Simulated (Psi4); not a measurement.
# IF (iodine monofluoride): M06-2X/def2-TZVP (core potential), part 2 of 2

Psi4 1.11. The steps go on from the part before.

## 3. The distorted shape: energy and gradient at M06-2X/def2-TZVP (core potential)

fi.dat

```
memory 1.6 GB

molecule geom {
  0 1
  F      0.000000     0.000000    -2.291741
  I      0.000000     0.000000     1.909759
  symmetry c1
  no_reorient
  no_com
}

set {
  puream true
  e_convergence 1e-09
  d_convergence 1e-08
  scf_type pk
  dft_radial_points 99
  dft_spherical_points 590
}

gradient('m06-2x/def2-TZVP')
print_variables()
```

Started as:

```bash
$ psi4 fi.dat fi.out -n 1
```

fi.out:

```text
Psi4 1.11 release

gradient() will perform analytic gradient computation.

   => Loading Basis Set <=

    Name: DEF2-TZVP
    Role: ORBITAL
    Keyword: BASIS

    !!!  WARNING: ECP capability is in beta. Please check occupations closely.  !!!

         ---------------------------------------------------------
                                   SCF
                              RKS Reference
                        1 Threads,   1525 MiB Core
         ---------------------------------------------------------

  ==> Geometry <==

    Molecular point group: c1
    Full point group: C_inf_v

    Geometry (in Angstrom), charge = 0, multiplicity = 1:

       Center              X                  Y                   Z               Mass
    ------------   -----------------  -----------------  -----------------  -----------------
         F            0.000000000000     0.000000000000    -2.291741000000    18.998403162730
         I            0.000000000000     0.000000000000     1.909759000000   126.904471900000

  Running in c1 symmetry.

  Rotational constants: A = ************  B =      0.02996  C =      0.02996 [cm^-1]
  Rotational constants: A = ************  B =    898.25283  C =    898.25283 [MHz]
  Nuclear repulsion =   28.338658193680828

  Charge       = 0
  Multiplicity = 1
  Electrons    = 34
  Nalpha       = 17
  Nbeta        = 17

  ==> Algorithm <==

  SCF Algorithm Type is PK.
  DIIS enabled.
  MOM disabled.
  Fractional occupation disabled.
  Guess Type is SAD.
  Energy threshold   = 1.00e-09
  Density threshold  = 1.00e-08
  Integral threshold = 1.00e-12

  ==> Primary Basis <==

  Basis Set: DEF2-TZVP
    Blend: DEF2-TZVP
    Number of shells: 27
    Number of basis functions: 81
    Number of Cartesian functions: 95
    Spherical Harmonics?: true
    Max angular momentum: 3

  Core potential: DEF2-TZVP
    Number of shells: 4
    Number of ECP primitives: 29
    Number of ECP core electrons: 28
    Max angular momentum: 3

  ==> DFT Potential <==

   => LibXC <=

    Version 7.1.2

   => Composite Functional: M06-2X <=

    Deriv               =              1
    GGA                 =           TRUE
    Meta                =           TRUE

    Exchange Hybrid     =           TRUE
    MP2 Hybrid          =          FALSE

   => Exchange Functionals <=

    1.0000   XC_HYB_MGGA_X_M06_2X

   => Exact (HF) Exchange <=

    0.5400               HF

   => Correlation Functionals <=

    1.0000   XC_MGGA_C_M06_2X

   => LibXC Density Thresholds  <==

    XC_MGGA_C_M06_2X:  1.00E-12
    XC_HYB_MGGA_X_M06_2X:  1.00E-15

   => Molecular Quadrature <=

    Radial Scheme          =       TREUTLER
    Pruning Scheme         =           NONE
    Nuclear Scheme         =       TREUTLER

    Blocking Scheme        =         OCTREE
    BS radius alpha        =              1
    Pruning alpha          =              1
    Radial Points          =             99
    Spherical Points       =            590
    Total Points           =         109664
    Total Blocks           =            900
    Max Points             =            256
    Max Functions          =             74
    Weights Tolerance      =       1.00E-15

  ==> Integral Setup <==

  Using in-core PK algorithm.
   Calculation information:
      Number of atoms:                   2
      Number of AO shells:              27
      Number of primitives:             51
      Number of atomic orbitals:        95
      Number of basis functions:        81

      Integral cutoff                 1.00e-12
      Number of threads:                 1

  Performing in-core PK
  Using 11032362 doubles for integral storage.
  We computed 45597 shell quartets total.
  Whereas there are 71631 unique shell quartets.

  ==> DiskJK: Disk-Based J/K Matrices <==

    J tasked:                  Yes
    K tasked:                  Yes
    wK tasked:                  No
    Memory [MiB]:              733
    Schwarz Cutoff:          1E-12

  Cached 100.0% of DFT collocation blocks in 0.401 [GiB].

  Minimum eigenvalue in the overlap matrix is 5.7520480088E-03.
  Reciprocal condition number of the overlap matrix is 1.6209283949E-03.
    Using symmetric orthogonalization.

  ==> Pre-Iterations <==

  SCF Guess: Superposition of Atomic Densities via on-the-fly atomic UHF (no occupation information).

   -------------------------
    Irrep   Nso     Nmo
   -------------------------
     A         81      81
   -------------------------
    Total      81      81
   -------------------------

  ==> Iterations <==

                        Total Energy        Delta E     RMS |[F,P]|

   @RKS iter SAD:  -394.26255338580421   -3.94263e+02   0.00000e+00
   @RKS iter   1:  -396.96070738634847   -2.69815e+00   9.60932e-03 DIIS/ADIIS
   @RKS iter   2:  -395.28603108004876    1.67468e+00   2.39672e-02 DIIS/ADIIS
   @RKS iter   3:  -397.10533015217652   -1.81930e+00   4.54140e-03 DIIS/ADIIS
   @RKS iter   4:  -396.39020594590966    7.15124e-01   1.24512e-02 DIIS/ADIIS
   @RKS iter   5:  -396.53906426693845   -1.48858e-01   9.99869e-03 DIIS/ADIIS
   @RKS iter   6:  -396.98372617761663   -4.44662e-01   8.03177e-03 DIIS/ADIIS
   @RKS iter   7:  -397.03551925390860   -5.17931e-02   6.64406e-03 DIIS/ADIIS
   @RKS iter   8:  -397.09683649186616   -6.13172e-02   4.63351e-03 DIIS/ADIIS
   @RKS iter   9:  -397.09691630567886   -7.98138e-05   4.69510e-03 DIIS/ADIIS
[... 32 lines of further cycles ...]
   @RKS iter  42:  -397.23547384256540   -4.55682e-06   2.18983e-05 DIIS
   @RKS iter  43:  -397.23547647022974   -2.62766e-06   5.69276e-06 DIIS
   @RKS iter  44:  -397.23547674109381   -2.70864e-07   1.46885e-06 DIIS
   @RKS iter  45:  -397.23547675452824   -1.34344e-08   1.08379e-06 DIIS
   @RKS iter  46:  -397.23547676011049   -5.58225e-09   5.08266e-08 DIIS
   @RKS iter  47:  -397.23547676014897   -3.84830e-11   2.75988e-08 DIIS
   @RKS iter  48:  -397.23547676017779   -2.88196e-11   1.59750e-08 DIIS
   @RKS iter  49:  -397.23547676019371   -1.59162e-11   1.53113e-08 DIIS
   @RKS iter  50:  -397.23547676023793   -4.42242e-11   1.53450e-08 DIIS
   @RKS iter  51:  -397.23547676027806   -4.01315e-11   6.59817e-09 DIIS
  Energy and wave function converged.

  ==> Post-Iterations <==

   Electrons on quadrature grid:
      Ntotal   =   33.9999969358 ; deviation = -3.064e-06

    Orbital Energies [Eh]
    ---------------------

    Doubly Occupied:

       1A    -25.184828     2A     -7.214049     3A     -5.216013
       4A     -5.192299     5A     -5.192299     6A     -2.181566
       7A     -2.174693     8A     -2.174693     9A     -2.154711
      10A     -2.154711    11A     -1.197085    12A     -0.844828
      13A     -0.430682    14A     -0.430682    15A     -0.404336
      16A     -0.404336    17A     -0.360423

    Virtual:

      18A     -0.277239    19A      0.163492    20A      0.164606
      21A      0.164606    22A      0.185054    23A      0.185054
      24A      0.185174    25A      0.199377    26A      0.199378
      27A      0.278862    28A      0.609671    29A      0.650294
      30A      0.650294    31A      0.669994    32A      0.825577
      33A      0.825577    34A      0.830485    35A      0.831951
      36A      0.831952    37A      0.856937    38A      0.856937
      39A      1.120891    40A      1.120891    41A      1.133790
      42A      1.327328    43A      1.327328    44A      1.336223
      45A      1.344011    46A      1.344012    47A      2.089867
      48A      2.093270    49A      2.093270    50A      2.107571
      51A      2.107573    52A      3.021056    53A      3.023666
      54A      3.023666    55A      3.038878    56A      3.038878
      57A      3.063823    58A      3.063823    59A      3.295064
      60A      3.295064    61A      3.311900    62A      3.563063
      63A      3.911819    64A      6.974255    65A      6.980387
      66A      6.980387    67A      6.993452    68A      6.993474
      69A      7.013400    70A      7.013400    71A      8.336512
      72A      8.345608    73A      8.345608    74A      8.350695
      75A      8.350713    76A     34.357888    77A     34.357888
      78A     34.358943    79A     42.353641    80A     56.438965
      81A    117.367908

    Final Occupation by Irrep:
              A
    DOCC [    17 ]
    NA   [    17 ]
    NB   [    17 ]

  @RKS Final Energy:  -397.23547676027806

   => Energetics <=

    Nuclear Repulsion Energy =             28.3386581936808284
    One-Electron Energy =                -712.6190519523427156
    Two-Electron Energy =                 302.6801308212202457
    DFT Exchange-Correlation Energy =     -15.6352138228364641
    Empirical Dispersion Energy =           0.0000000000000000
    VV10 Nonlocal Energy =                  0.0000000000000000
    Total Energy =                       -397.2354767602780612

Computation Completed

Properties will be evaluated at   0.000000,   0.000000,   0.000000 [a0]

Properties computed using the SCF density matrix

 Multipole Moments:

 ------------------------------------------------------------------------------------
     Multipole            Electronic (a.u.)      Nuclear  (a.u.)        Total (a.u.)
 ------------------------------------------------------------------------------------

 L = 1.  Multiply by 2.5417464519 to convert [e a0] to [Debye]
 Dipole X            :          0.0000000            0.0000000            0.0000000
 Dipole Y            :         -0.0000004            0.0000000           -0.0000004
 Dipole Z            :        -48.5350871           51.2461713            2.7110843
 Magnitude           :                                                    2.7110843

 ------------------------------------------------------------------------------------

	total time  =         28 seconds =       0.47 minutes

         ------------------------------------------------------------
                                   SCF GRAD
         ------------------------------------------------------------

  ==> Geometry <==

    Molecular point group: c1
    Full point group: C_inf_v

    Geometry (in Angstrom), charge = 0, multiplicity = 1:

       Center              X                  Y                   Z               Mass
    ------------   -----------------  -----------------  -----------------  -----------------
         F            0.000000000000     0.000000000000    -2.291741000000    18.998403162730
         I            0.000000000000     0.000000000000     1.909759000000   126.904471900000

  Nuclear repulsion =   28.338658193680828

  ==> Basis Set <==

  Basis Set: DEF2-TZVP
    Blend: DEF2-TZVP
    Number of shells: 27
    Number of basis functions: 81
    Number of Cartesian functions: 95
    Spherical Harmonics?: true
    Max angular momentum: 3

  Core potential: DEF2-TZVP
    Number of shells: 4
    Number of ECP primitives: 29
    Number of ECP core electrons: 28
    Max angular momentum: 3

  ==> DirectJKGrad: Integral-Direct SCF Gradients <==

    Gradient:                    1
    J tasked:                  Yes
    K tasked:                  Yes
    wK tasked:                  No
    Integrals threads:           1
    Schwarz Cutoff:          1E-12

  ==> DFT Potential <==

   => LibXC <=

    Version 7.1.2

   => Composite Functional: M06-2X <=

    Deriv               =              1
    GGA                 =           TRUE
    Meta                =           TRUE

    Exchange Hybrid     =           TRUE
    MP2 Hybrid          =          FALSE

   => Exchange Functionals <=

    1.0000   XC_HYB_MGGA_X_M06_2X

   => Exact (HF) Exchange <=

    0.5400               HF

   => Correlation Functionals <=

    1.0000   XC_MGGA_C_M06_2X

   => LibXC Density Thresholds  <==

    XC_MGGA_C_M06_2X:  1.00E-12
    XC_HYB_MGGA_X_M06_2X:  1.00E-15

   => Molecular Quadrature <=

    Radial Scheme          =       TREUTLER
    Pruning Scheme         =           NONE
    Nuclear Scheme         =       TREUTLER

    Blocking Scheme        =         OCTREE
    BS radius alpha        =              1
    Pruning alpha          =              1
    Radial Points          =             99
    Spherical Points       =            590
    Total Points           =         109664
    Total Blocks           =            900
    Max Points             =            256
    Max Functions          =             74
    Weights Tolerance      =       1.00E-15

  -Total Gradient:
     Atom            X                  Y                   Z
    ------   -----------------  -----------------  -----------------
       1       -0.000000004739     0.000000008694    -0.015615042423
       2        0.000000004745    -0.000000008626     0.015622943124

	total time  =          3 seconds =       0.05 minutes

  Variable Map:
  ----------------------------------------------------------------------------
  "CURRENT ENERGY"              =>    -397.235476760278
  "CURRENT REFERENCE ENERGY"    =>    -397.235476760278
  "DD SOLVATION ENERGY"         =>       0.000000000000
  "DFT FUNCTIONAL TOTAL ENERGY" =>    -397.235476760278
  "DFT TOTAL ENERGY"            =>    -397.235476760278
  "DFT VV10 ENERGY"             =>       0.000000000000
  "DFT XC ENERGY"               =>     -15.635213822836
  "GRID ELECTRONS ALPHA"        =>      16.999998467899
  "GRID ELECTRONS BETA"         =>      16.999998467899
  "GRID ELECTRONS TOTAL"        =>      33.999996935799
  "NUCLEAR REPULSION ENERGY"    =>      28.338658193681
  "ONE-ELECTRON ENERGY"         =>    -712.619051952343
  "PCM POLARIZATION ENERGY"     =>       0.000000000000
  "PE ENERGY"                   =>       0.000000000000
  "SCF ITERATION ENERGY"        =>    -397.235476760278
  "SCF ITERATIONS"              =>      51.000000000000
  "SCF TOTAL ENERGY"            =>    -397.235476760278
  "TWO-ELECTRON ENERGY"         =>     302.680130821220
  "XC GRID RADIAL POINTS"       =>      99.000000000000
  "XC GRID SPHERICAL POINTS"    =>     590.000000000000
  "XC GRID TOTAL POINTS"        =>  109664.000000000000

  Array Variable Map:
  ----------------------------------------------------------------------------
  "CURRENT DIPOLE"              =>       0.000000032850 ... 2.711084262775 1 by 3
  "CURRENT GRADIENT"            =>      -0.000000004739 ... 0.015622943124 2 by 3
  "DFT TOTAL GRADIENT"          =>      -0.000000004739 ... 0.015622943124 2 by 3
  "SCF DIPOLE"                  =>       0.000000032850 ... 2.711084262775 1 by 3
  "SCF TOTAL ENERGIES"          =>    -394.262553385804 ... -397.235476760278 1 by 52
  "SCF TOTAL GRADIENT"          =>      -0.000000004739 ... 0.015622943124 2 by 3

    Psi4 run time: 0:00:31.49
```

Wall time 33 s (1 thread of AMD EPYC 7R43 (Zen 3), shared host); peak memory 0.69 GiB.

## 4. Results

The summary covers parts 1 to 2.

Level: M06-2X/def2-TZVP (core potential).

| quantity | value |
| --- | --- |
| first shape: total energy | -397.44132 Eh |
| first shape: dipole moment | 2.18 D |
| first shape: HOMO energy | -9.36 eV |
| first shape: LUMO energy | -2.36 eV |
| first shape: HOMO–LUMO gap | 7.00 eV |
| distorted shape: total energy | -397.23548 Eh |
| distorted shape: dipole moment | 6.89 D |
| distorted shape: HOMO energy | -9.81 eV |
| distorted shape: LUMO energy | -7.54 eV |
| distorted shape: HOMO–LUMO gap | 2.26 eV |
| distorted shape: largest force on an atom | 0.803 eV/Å |
| energy change with the F1–I2 bond stretched from 1.910 to 4.202 Å | 5.601 eV |

What this shows: One bond (distorted shape) is far stretched, which a spin-restricted single reference describes badly; a broken-symmetry solution may lie lower. With the F1–I2 bond stretched from 1.910 to 4.202 Å the energy rises by 5.60 eV (540 kJ/mol). The first shape isn't relaxed at this level, so the change isn't measured from a minimum. A restricted reference can't describe the breaking bond well at this length.
